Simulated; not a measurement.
# FSr: the cost of one run

Computed with an electronic-structure code through its Python package. Level of theory: B3LYP/def2-SVP.

## 1. The structure

Bond lengths: Sr1–F2 2.268 Å.

The script holds or builds the structure itself.

## 2. The code

Contents of fsr_opt.py:

```python
"""Geometry optimisation of FSr."""

import itertools
import logging
import sys

import dft as az
from ase import Atoms
from ase.data import atomic_numbers, covalent_radii
import numpy as np

logging.basicConfig(stream=sys.stdout, format="[%(levelname)s] %(message)s")
log = logging.getLogger("dft_job")
log.setLevel(logging.INFO)

atoms = Atoms(["Sr", "F"], positions=[
    (1.134, 0.0, 0.0),
    (-1.134, 0.0, 0.0),
])
geometry = az.Crystal.molecule_from_ase(atoms)

job = (
    geometry.calculation()
    .basis(gaussian="def2-SVP")
    .functional("b3lyp")
    .spin("collinear", total=1)
)
symbols = [site.symbol for site in geometry.cartesian_sites]
start = np.array([site.position_ang for site in geometry.cartesian_sites], dtype=float)
def progress(event):
    if event["event"] == "relax_step":
        row = event["data"]
        log.info(f"step {row['step']:3d}  E = {row['lagrangian_ev']:.6f} eV  largest force component {row['allowed_force_max_ev_ang']:.4f} eV/A")


report = job.relax(force_tolerance=0.01, max_steps=100).session().plan().execute(on_event=progress).report
end = np.array(report["positions_ang"])

log.info(f"E = {report['free_energy_ev']:.6f} eV = {report['free_energy_ev'] / 27.211386246:.7f} Ha")
print("converged:", report["converged"], " doubts:", report["published_state_doubts"] or "none")

# pairs closer than 1.2 times the sum of covalent radii, before or after
radius = [covalent_radii[atomic_numbers[s]] for s in symbols]
span = lambda where, i, j: np.linalg.norm(where[i] - where[j])
bonded = [(i, j) for i, j in itertools.combinations(range(len(symbols)), 2) if min(span(start, i, j), span(end, i, j)) < 1.2 * (radius[i] + radius[j])]
log.info("pair        before    after (A)")
for i, j in bonded:
    print(f"{symbols[i]}{i}-{symbols[j]}{j}".ljust(10), f"{span(start, i, j):8.4f} {span(end, i, j):8.4f}")

charges = report["charge_distribution"]
dipole = np.array(charges["dipole_moment_e_ang"]) * 4.803205
log.info("dipole (D): {:.3f} {:.3f} {:.3f}, length {:.3f}".format(*dipole, np.linalg.norm(dipole)))
log.info("atom  Mulliken   Lowdin")
for symbol, m, l in zip(symbols, charges["mulliken_charges_e"], charges["lowdin_charges_e"]):
    log.info(f"{symbol:4s} {m:9.3f} {l:8.3f}")
```

## 3. The input behind the calls

The engine receives this input:

```yaml
crystal:
  periodic: [false, false, false]
  atoms:
    - { symbol: Sr, position_ang: [1.134, 0.0, 0.0] }
    - { symbol: F, position_ang: [-1.134, 0.0, 0.0] }
basis:
  gaussian:
    orbitals: def2-SVP
hamiltonian:
  xc: b3lyp
magnetization:
  spin_polarized: true
  initial_magnetization: 1.0
relax:
  f_tol: 0.01
  max_steps: 100
```

## 4. Launch

Started as:

```sh
> python fsr_opt.py
```

Q: Estimate wall time and peak memory on 1 thread of Intel Xeon Platinum 8488C (Sapphire Rapids), shared host.

About 7.3 s, with a peak of 0.19 GiB.
